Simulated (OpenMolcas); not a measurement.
# One shape, several levels: triplet NClO

Wanted: a comparison of 6 runs (UHF/STO-3G, U-r2SCAN/STO-3G, UM06-2X/STO-3G, UPBE/STO-3G, UPBE0/STO-3G, USVWN5/STO-3G) of triplet NClO. 

Program for the calculation: OpenMolcas 26.06.

3 further runs of the same task are left out: 1 for a known fault of the program, 2 set aside as unsound or not needed.

**What is known from experiment.**

Nitrosyl chloride is a bent triatomic molecule in which nitrogen is the central atom, bonded to oxygen and to chlorine. The properties below refer to the gas and are compiled values from reference works.

The Cl–N–O angle is 113.3° in the r0 structure, which is an effective geometry for the ground vibrational level [6]. The rotational constants of that level are A0 = 2.849 cm⁻¹, B0 = 0.191 cm⁻¹ and C0 = 0.179 cm⁻¹ [6]. Since B0 and C0 differ by only 0.012 cm⁻¹ while A0 is some fifteen times larger, the molecule is a near-prolate asymmetric top. Its total dipole moment is 1.9 D [5], and its first ionisation energy is 10.87 ± 0.01 eV [4].

The enthalpy of formation of the gas from the elements is 51.71 kJ/mol at 298.15 K [1]; a second work lists the standard value as 51.7 kJ/mol [3]. For the ideal gas at 0 K it is 12.83 ± 0.2 kcal/mol [2], or about 54 kJ/mol. The difference of about 2 kJ/mol between the two temperatures is in line with the heat contents involved, as the elements together take up slightly more heat on warming than the compound does. Zero-point motion makes the 0 K enthalpy higher, by roughly 0.7 kcal/mol, than the static energy difference between the molecule and its elements.

Sources

[1] a printed reference work, on standard thermodynamic data of inorganic substances
[2] a printed reference work, on enthalpies of formation of small gas molecules
[3] a printed reference work, on standard thermodynamic properties of inorganic substances
[4] a printed reference work, on gas-phase ionization energies and ion thermochemistry of chlorine compounds
[5] a printed reference work, on dielectric and surface properties of inorganic substances
[6] a printed reference work, on rotational constants and geometry of small molecules

This is context; the session makes no direct comparison.

### Step 1. The molecule

NClO: 3 atoms, total charge 0, spin state triplet. SMILES of the parent species: `O=NCl`. The shape is that of a GFN2-xTB optimisation. That shape belongs to the parent species and isn't relaxed for this state.

Bond lengths: O1–N2 1.163 Å, N2–Cl3 1.793 Å. Angles: O1–N2–Cl3 115.6°.

### Step 2. A single-point energy at UHF/STO-3G (run 1)

run.input reads:

```
* ClNO Hartree-Fock

&GATEWAY
  BasLib=$CurrDir
  Coord
  3
  bohr
  O      1.88112787    -0.61612631     0.96876810
  N      0.01107380    -1.04197609    -0.10595694
  Cl    -1.89220167     1.65812129    -0.86281115
  Basis=STO-3G
  Group=NoSym

&SEWARD

&SCF
  UHF
  Spin=3
  Thresholds=1e-10 1e-07 1e-07 1e-05
  PrOrbitals=1 1
```

The basis set STO-3G is read from a file made from the Basis Set Exchange's data (not shown).

Command:

```console
$ export MOLCAS_MEM=1860
$ pymolcas run.input > run.log
```

What it wrote:

```text
--- Start Module: gateway ---
[...]
--- Stop Module: gateway /rc=_RC_ALL_IS_WELL_ ---
--- Start Module: seward ---
[...]
      Basis functions           19
--- Stop Module: seward /rc=_RC_ALL_IS_WELL_ ---
--- Start Module: scf ---
[...]
       Convergence after  23 Iterations
[...]
::    Total SCF energy                               -582.0403103666
[...]
      Total spin, S                                     1.0235726420
[...]
      Total electronic charge=   32.000000
      Total            charge=   -0.000000
[...]
      Dipole Moment (debye):
      Origin of the operator (angstrom)=   -0.2926    0.2732   -0.1316
                   X=  6.5305E-01               Y= -5.0686E-02               Z=  3.5387E-01           Total=  7.4449E-01
      Quadrupole Moment (debye*angstrom):
[...]
--- Stop Module: scf /rc=_RC_ALL_IS_WELL_ ---
[...]
```

Wall time 1.2 s (1 thread of Intel Xeon 6975P-C (Granite Rapids), shared host); peak memory 0.37 GiB.

### Step 3. The energy at U-r2SCAN/STO-3G (run 2)

run.input reads:

```
* ClNO Kohn-Sham DFT

&gateway
 baslib
 $CurrDir
 coord
 3
 bohr
 O      1.88112787    -0.61612631     0.96876810
 N      0.01107380    -1.04197609    -0.10595694
 Cl    -1.89220167     1.65812129    -0.86281115
 basis
 STO-3G
 group
 NoSym

&seward
 gridinput
 Grid=UltraFine
 End of Grid

&scf
 uhf
 spin
 3
 ksdft
 2
 1.0 MGGA_X_R2SCAN
 1.0 MGGA_C_R2SCAN
 thresholds
 1e-10 1e-07 1e-07 1e-05
 prorbitals
 1 1
```

The basis set STO-3G is read from a file made from the Basis Set Exchange's data (not shown).

Command:

```console
$ export MOLCAS_MEM=1860
$ pymolcas run.input > run.log
```

What it wrote:

```text
--- Start Module: gateway ---
[...]
--- Stop Module: gateway /rc=_RC_ALL_IS_WELL_ ---
--- Start Module: seward ---
[...]
      Basis functions           19
--- Stop Module: seward /rc=_RC_ALL_IS_WELL_ ---
--- Start Module: scf ---
[...]
       Convergence after  18 Iterations
[...]
::    Total KS-DFT energy                            -583.2053281752
[...]
      Total spin, S                                     1.0011022763
[...]
      Total electronic charge=   32.000000
      Total            charge=   -0.000000
[...]
      Dipole Moment (debye):
      Origin of the operator (angstrom)=   -0.2926    0.2732   -0.1316
                   X=  4.6968E-01               Y= -1.6761E-01               Z=  2.4040E-01           Total=  5.5361E-01
      Quadrupole Moment (debye*angstrom):
[...]
--- Stop Module: scf /rc=_RC_ALL_IS_WELL_ ---
[...]
```

Run time: 4.2 s. Hardware: 1 thread of Intel Xeon 6975P-C (Granite Rapids), shared host; peak memory 0.37 GiB.

Runs 3 to 5 aren't shown in full; the table further down has their settings and results.

### Step 4. The energy at USVWN5/STO-3G (run 6)

run.inp reads:

```
&GATEWAY
 BasLib = $CurrDir
 Coord
 3
 bohr
 O      1.88112787    -0.61612631     0.96876810
 N      0.01107380    -1.04197609    -0.10595694
 Cl    -1.89220167     1.65812129    -0.86281115
 Basis = STO-3G
 Group = NoSym

&SEWARD
 GridInput
 Grid=UltraFine
 End of Grid

&SCF
 UHF
 Spin = 3
 KSDFT = SVWN5
 Thresholds = 1e-10 1e-07 1e-07 1e-05
 PrOrbitals = 1 1
```

The basis set STO-3G is read from a file made from the Basis Set Exchange's data (not shown).

Command:

```console
$ export MOLCAS_MEM=1860
$ pymolcas run.inp > run.log
```

What it wrote:

```text
--- Start Module: gateway ---
[...]
--- Stop Module: gateway /rc=_RC_ALL_IS_WELL_ ---
--- Start Module: seward ---
[...]
      Basis functions           19
--- Stop Module: seward /rc=_RC_ALL_IS_WELL_ ---
--- Start Module: scf ---
[...]
       Convergence after  19 Iterations
[...]
::    Total KS-DFT energy                            -580.7426278597
[...]
      Total spin, S                                     1.0002010434
[...]
      Total electronic charge=   32.000000
      Total            charge=   -0.000000
[...]
      Dipole Moment (debye):
      Origin of the operator (angstrom)=   -0.2926    0.2732   -0.1316
                   X=  4.7237E-01               Y= -1.7176E-01               Z=  2.4143E-01           Total=  5.5760E-01
      Quadrupole Moment (debye*angstrom):
[...]
--- Stop Module: scf /rc=_RC_ALL_IS_WELL_ ---
[...]
```

It took 2.5 s on 1 thread of Intel Xeon 6975P-C (Granite Rapids), shared host; peak memory 0.37 GiB.

### Step 5. All runs side by side

```tsv
run	level	integration grid	energy (Eh)	dipole moment (D)	HOMO energy (eV)	⟨S²⟩	wall time
1	UHF/STO-3G	–	-582.040310	0.74	-9.48	2.071	1.2 s
2	U-r2SCAN/STO-3G	UltraFine	-583.205328	0.55	-2.53	2.003	4.2 s
3	UM06-2X/STO-3G	UltraFine	-583.260767	0.54	-5.77	2.007	4.2 s
4	UPBE/STO-3G	UltraFine	-582.918943	0.56	-1.87	2.001	3.3 s
5	UPBE0/STO-3G	UltraFine	-582.999147	0.56	-4.11	2.007	3.3 s
6	USVWN5/STO-3G	UltraFine	-580.742628	0.56	-1.77	2.001	2.5 s
```

### Step 6. Outcome

| quantity | value |
| --- | --- |
| run 6: total energy | -580.74263 Eh |
| run 6: dipole moment | 0.56 D |
| run 6: HOMO energy (highest over α and β) | -1.77 eV |
| run 6: ⟨S²⟩ | 2.001 |

In words: The dipole moment (its size) runs from 0.54 D (UM06-2X/STO-3G) to 0.74 D (UHF/STO-3G). Totals of different functionals can't be ranked against each other. In runs 1, 2, 3, 4, 5, 6 the basis is minimal, so the values are rough. All runs together took 19 s, the longest 4.2 s.
